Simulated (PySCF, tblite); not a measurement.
# CH2 (triplet): changes of charge

Wanted: changes of charge for CH2 (triplet) (`[CH2]`).

Programs: tblite 0.8.0 and PySCF 2.14.0, with routines of our own; each step states its level. All values are computed. Atoms count from 0.

**What is known from experiment.**

Methylene has a triplet ground state, ³B₁, and a low-lying singlet, ¹A₁, which must be kept apart in any comparison. Compiled gas-phase enthalpies of formation are 392.9 kJ/mol at 0 K and 392 kJ/mol at 298 K [2], with a further standard value of 390.4 kJ/mol [3]. They fit the triplet, since the singlet lies roughly 40 kJ/mol higher. An old compiled value, 92.25 ± 1 kcal/mol at 0 K [1], is about 7 kJ/mol below the other 0 K value, a gap wider than its own uncertainty, and is doubtful. In a calculation that goes through atomisation, zero-point motion matters most: it makes the 0 K atomisation energy roughly 45 kJ/mol smaller than the static one. ZEKE photoelectron spectroscopy of the gas-phase radical gives an adiabatic ionisation energy of 10.3864 ± 0.0004 eV from the triplet ground state [5]. A compiled first ionisation energy of 10.396 eV [6] is higher by about 0.01 eV, far more than the ZEKE uncertainty. The compiled electron affinity is 0.652 ± 0.006 eV [4].

The compiled C–H length in the triplet is 1.078 Å [9] or, in an older value, 1.08 Å [8]; another compilation gives 1.085 Å for methylene without naming the state [7], which is somewhat too long for the triplet and should not be preferred. In the singlet the bond is longer, 1.111 Å [9]. The H–C–H angle separates the two states far more clearly. A spectroscopic value of 136° [10] fits the triplet, though it is an older figure and later work gives about 134°. For the singlet the compiled angles are 102.4° [8] and 103.2° [11]; the second is an old value, and later work supports the first. The triplet bends easily towards linearity, so vibrational averaging opens its angle beyond the equilibrium one. These compiled geometries serve to identify the state rather than as fine tests of a method.

Sources

[1] a printed reference work, on enthalpies of formation of small gas molecules
[2] a printed reference work, on gas-phase heats of formation of small molecules
[3] a printed reference work, on standard thermodynamic properties of chemical substances
[4] a printed reference work, on electron affinities of molecules and radicals
[5] a printed reference work, on photoelectron spectroscopy and thermochemistry of reactive organic molecules
[6] a printed reference work, on gas-phase proton affinities and ionisation energies
[7] a printed reference work, on fitting interatomic potentials for hydrocarbons
[8] a printed reference work, on diatomics-in-molecules potential energy surfaces of small hydrides
[9] a printed reference work, on equilibrium geometries of small main-group molecules
[10] a printed reference work, on molecular orbital theory and small molecule structures
[11] a printed reference work, on semiempirical molecular orbital calculations of molecular geometries

The runs below aren't set against these values.

## Step 1: The system as given

3 atoms, charge 0, multiplicity 3; geometry from: start built from the parent or by distance geometry.

## Step 2: Geometry optimisation with GFN2-xTB

What the job is given:

```
{"job": {"kind": "relax", "xc": "GFN2-xTB", "basis": "xTB"}, "charge": 0, "multiplicity": 3}
C      0.010300     0.426600    -0.005300
H     -0.902400    -0.209900    -0.023000
H      0.915100    -0.221800     0.003200
```

Run with:

```bash
$ OMP_NUM_THREADS=1 python redox_run.py task.json out
```

The driver reads the jobs from task.json and runs them one after another.

What it wrote:

```text
step      E/eV     max force
  0     -79.69900    2.755
  1     -79.82204    1.378
  2     -79.88194    0.923
  3     -79.91789    0.809
  4     -79.95507    0.093
  5     -79.95529    0.025
  6     -79.95531    0.011
  7     -79.95531    0.000
```

The steps of the relaxation:

```
step  energy from step 0 (eV)  largest force (eV/Å)
   0                   0.0000                2.7551
   1                  -0.1230                1.3781
   2                  -0.1829                0.9226
   3                  -0.2189                0.8085
   4                  -0.2561                0.0933
   5                  -0.2563                0.0250
   6                  -0.2563                0.0110
   7                  -0.2563                0.0000
```

Close pairs (by a distance rule), those that changed most:

```
 bond  before (Å)  after (Å)  change (Å)
C0–H2       1.113      1.062      -0.051
C0–H1       1.113      1.062      -0.051
```

The final coordinates are the input of the step that follows.

## Step 3: Vibrational analysis with GFN2-xTB

What the job is given:

```
{"job": {"kind": "ir", "xc": "GFN2-xTB", "basis": "xTB"}, "charge": 0, "multiplicity": 3}
C      0.009377     0.269163    -0.006416
H     -0.974276    -0.130762    -0.023491
H      0.987861    -0.143477     0.004800
```

What it wrote:

```text
mode    cm-1     km/mol
  1     919.2     14.41
  2    3135.6      9.74
  3    3297.5     15.18
ZPE 43.976  H(298)-E 54.024  G(298)-E -4.139 kJ/mol  S 195.08 J/(mol K)
```

The strongest bands and the atoms that carry them (share of the mass-weighted mode):

```
cm⁻¹  km/mol                      atoms
 919    14.4  H1 44 %, H2 44 %, C0 13 %
3136     9.7           H2 49 %, H1 49 %
3298    15.2  H1 44 %, H2 44 %, C0 13 %
```

## Step 4: Relaxing the molecule at PBE0-D3(BJ)/def2-SVP

What the job is given:

```
{"job": {"xc": "PBE0", "basis": "def2-SVP", "d3": "d3bj", "grid": 1, "kind": "geom"}, "charge": 0, "multiplicity": 3}
C      0.009377     0.269163    -0.006416
H     -0.974276    -0.130762    -0.023491
H      0.987861    -0.143477     0.004800
```

What it wrote:

```text
step   0  E = -39.07082376  max force = 0.019477
step   1  E = -39.07187050  max force = 0.002323
step   2  E = -39.07188798  max force = 0.000161
step   3  E = -39.07188809  max force = 0.000009
optimisation converged
```

Wall time 0.85 s (1 thread of Arm Neoverse V1, shared host).

Relaxation path:

```
step  energy from step 0 (eV)  largest force component (eV/Å)
   0                   0.0000                          1.0015
   1                  -0.0285                          0.1195
   2                  -0.0290                          0.0083
   3                  -0.0290                          0.0005
```

Close pairs (by a distance rule), those that changed most:

```
 bond  before (Å)  after (Å)  change (Å)
C0–H1       1.062      1.090      +0.028
C0–H2       1.062      1.090      +0.028
```

The next job starts from the end point, and lists it.

```
                         at the end point                 value
  point group (found at 0.08 Å tolerance)                   C2v
rotational constants (GHz, main isotopes)  1630.1, 248.8, 215.8
                        dipole moment (D)                  0.63
                                     ⟨S²⟩                 2.007
```

## Step 5: Harmonic vibrations (CH₂ (triplet)): PBE0-D3(BJ)/def2-SVP

What the job is given:

```
{"job": {"xc": "PBE0", "basis": "def2-SVP", "d3": "d3bj", "grid": 2, "kind": "hessian"}, "charge": 0, "multiplicity": 3}
C      0.009614     0.281885    -0.005753
H     -0.996963    -0.135189    -0.023433
H      1.010574    -0.148684     0.005826
```

What it wrote:

```text
coarse grid: 2328 points
cycle   1  E = -39.0583006041  dE = -1.681e-01  |g| = 7.611e-02  |ddm| = 1.119e+00
cycle   2  E = -39.0648663374  dE = -6.566e-03  |g| = 2.045e-02  |ddm| = 1.207e-01
cycle   3  E = -39.0653663301  dE = -5.000e-04  |g| = 6.562e-03  |ddm| = 3.890e-02
cycle   4  E = -39.0654031888  dE = -3.686e-05  |g| = 2.642e-03  |ddm| = 9.217e-03
cycle   5  E = -39.0654094250  dE = -6.236e-06  |g| = 8.916e-04  |ddm| = 4.746e-03
final grid: 21952 points
cycle   6  E = -39.0718936236  dE = -3.991e-06  |g| = 1.636e-03  |ddm| = 4.790e-03
cycle   7  E = -39.0718943316  dE = -7.080e-07  |g| = 1.277e-03  |ddm| = 3.246e-03
cycle   8  E = -39.0718953184  dE = -9.868e-07  |g| = 4.395e-05  |ddm| = 1.380e-03
cycle   9  E = -39.0718953212  dE = -2.788e-09  |g| = 1.533e-05  |ddm| = 8.956e-05
cycle  10  E = -39.0718953215  dE = -3.239e-10  |g| = 2.531e-06  |ddm| = 3.776e-05
cycle  11  E = -39.0718953215  dE = -8.129e-12  |g| = 1.340e-07  |ddm| = 6.312e-06
converged SCF energy = -39.0718953215

mode    cm-1
  1    1052.8
  2    3161.1
  3    3404.2
ZPE 45.567  H(298)-E 55.562  G(298)-E -2.759 kJ/mol  S 195.61 J/(mol K)
```

It took 1.9 s on 1 thread of Arm Neoverse V1, shared host.

Zero-point energy 45.57 kJ/mol (xTB gave 43.98).

## Step 6: Single point (CH2 (triplet)): wB97X-D3(BJ)/ma-def2-TZVP

Geometry: PBE0-D3(BJ)/def2-SVP.

What the job is given:

```
{"job": {"kind": "sp", "xc": "wB97X", "basis": "ma-def2-TZVP", "d3": "d3bj", "grid": 2}, "charge": 0, "multiplicity": 3}
C      0.009614     0.281885    -0.005753
H     -0.996963    -0.135189    -0.023433
H      1.010574    -0.148684     0.005826
```

What it wrote:

```text
coarse grid: 2328 points
cycle   1  E = -39.1746276620  dE = -2.207e-01  |g| = 9.608e-02  |ddm| = 7.702e-01
cycle   2  E = -39.1832391575  dE = -8.611e-03  |g| = 4.014e-02  |ddm| = 9.747e-02
cycle   3  E = -39.1844034255  dE = -1.164e-03  |g| = 1.447e-02  |ddm| = 3.228e-02
cycle   4  E = -39.1846841931  dE = -2.808e-04  |g| = 3.828e-03  |ddm| = 1.867e-02
cycle   5  E = -39.1847101414  dE = -2.595e-05  |g| = 1.075e-03  |ddm| = 6.021e-03
cycle   6  E = -39.1847119435  dE = -1.802e-06  |g| = 1.910e-04  |ddm| = 1.967e-03
final grid: 21952 points
cycle   7  E = -39.1820886649  dE = -7.434e-06  |g| = 7.305e-04  |ddm| = 4.022e-03
cycle   8  E = -39.1820891114  dE = -4.465e-07  |g| = 2.960e-04  |ddm| = 7.460e-04
cycle   9  E = -39.1820891919  dE = -8.048e-08  |g| = 1.255e-04  |ddm| = 2.965e-04
cycle  10  E = -39.1820892136  dE = -2.163e-08  |g| = 3.126e-05  |ddm| = 2.055e-04
cycle  11  E = -39.1820892154  dE = -1.875e-09  |g| = 4.822e-06  |ddm| = 9.068e-05
converged SCF energy = -39.1820892154
```

Run time: 0.47 s. Hardware: 1 thread of Arm Neoverse V1, shared host.

## Step 7: Single point (CH2+ (doublet)): wB97X-D3(BJ)/ma-def2-TZVP

Geometry: PBE0-D3(BJ)/def2-SVP, that of another charge or spin state.

What the job is given:

```
{"job": {"kind": "sp", "xc": "wB97X", "basis": "ma-def2-TZVP", "d3": "d3bj", "grid": 2}, "charge": 1, "multiplicity": 2}
C      0.009614     0.281885    -0.005753
H     -0.996963    -0.135189    -0.023433
H      1.010574    -0.148684     0.005826
```

What it wrote:

```text
coarse grid: 2328 points
cycle   1  E = -38.7337232630  dE =  2.202e-01  |g| = 2.988e-01  |ddm| = 7.309e-01
cycle   2  E = -38.7978094911  dE = -6.409e-02  |g| = 1.209e-01  |ddm| = 3.208e-01
cycle   3  E = -38.8041047829  dE = -6.295e-03  |g| = 1.587e-02  |ddm| = 9.107e-02
cycle   4  E = -38.8044109173  dE = -3.061e-04  |g| = 3.951e-03  |ddm| = 2.615e-02
cycle   5  E = -38.8044369853  dE = -2.607e-05  |g| = 1.124e-03  |ddm| = 6.550e-03
cycle   6  E = -38.8044390220  dE = -2.037e-06  |g| = 1.803e-04  |ddm| = 1.826e-03
final grid: 21952 points
cycle   7  E = -38.8015502076  dE = -6.693e-06  |g| = 6.338e-04  |ddm| = 3.933e-03
cycle   8  E = -38.8015504814  dE = -2.738e-07  |g| = 2.103e-04  |ddm| = 5.673e-04
cycle   9  E = -38.8015505194  dE = -3.800e-08  |g| = 7.823e-05  |ddm| = 1.984e-04
cycle  10  E = -38.8015505280  dE = -8.544e-09  |g| = 2.042e-05  |ddm| = 1.114e-04
converged SCF energy = -38.8015505280
```

It took 0.39 s on 1 thread of Arm Neoverse V1, shared host.

## Step 8: Relaxing the molecule with GFN2-xTB

This step treats CH₂+ (doublet), labelled `[CH2+]` (the label fixes atoms and charge, not where charge and spin sit).

What the job is given:

```
{"job": {"kind": "relax", "xc": "GFN2-xTB", "basis": "xTB"}, "charge": 1, "multiplicity": 2}
C      0.025900     0.275800    -0.011000
H     -1.007700    -0.126500    -0.046400
H      1.028000    -0.156300     0.009000
```

What it wrote:

```text
step      E/eV     max force
  0     -64.32463    0.845
  1     -64.34308    0.615
  2     -64.40431    1.150
  3     -64.45299    1.272
  4     -64.48418    1.143
  5     -64.53131    0.684
  6     -64.54510    0.559
  7     -64.55118    0.250
  8     -64.55210    0.006
```

The steps of the relaxation:

```
step  energy from step 0 (eV)  largest force (eV/Å)
   0                   0.0000                0.8454
   1                  -0.0185                0.6151
   2                  -0.0797                1.1503
   3                  -0.1284                1.2716
   4                  -0.1595                1.1431
   5                  -0.2067                0.6836
   6                  -0.2205                0.5591
   7                  -0.2266                0.2500
   8                  -0.2275                0.0061
```

Distances of close pairs at the start and the end, largest changes first:

```
 bond  before (Å)  after (Å)  change (Å)
C0–H2       1.091      1.112      +0.020
C0–H1       1.110      1.112      +0.002
```

The final coordinates are the input of the step that follows.

## Step 9: Infrared spectrum with GFN2-xTB

What the job is given:

```
{"job": {"kind": "ir", "xc": "GFN2-xTB", "basis": "xTB"}, "charge": 1, "multiplicity": 2}
C      0.015406    -0.001971    -0.016149
H     -1.095666     0.021737    -0.046291
H      1.126447    -0.026829     0.013973
```

What it wrote:

```text
mode    cm-1     km/mol
  1     664.1    157.55
  2     664.2    157.53
  3    2634.6      0.00
  4    2787.2    605.16
ZPE 40.375  H(298)-E 49.723  G(298)-E -4.389 kJ/mol  S 181.49 J/(mol K)
```

Which atoms move in the most intense modes:

```
cm⁻¹  km/mol                      atoms
 664   157.6  H2 43 %, H1 43 %, C0 14 %
 664   157.5  H2 43 %, H1 43 %, C0 14 %
2787   605.2  H2 43 %, H1 43 %, C0 14 %
```

(Part 1 of 2 ends here.)
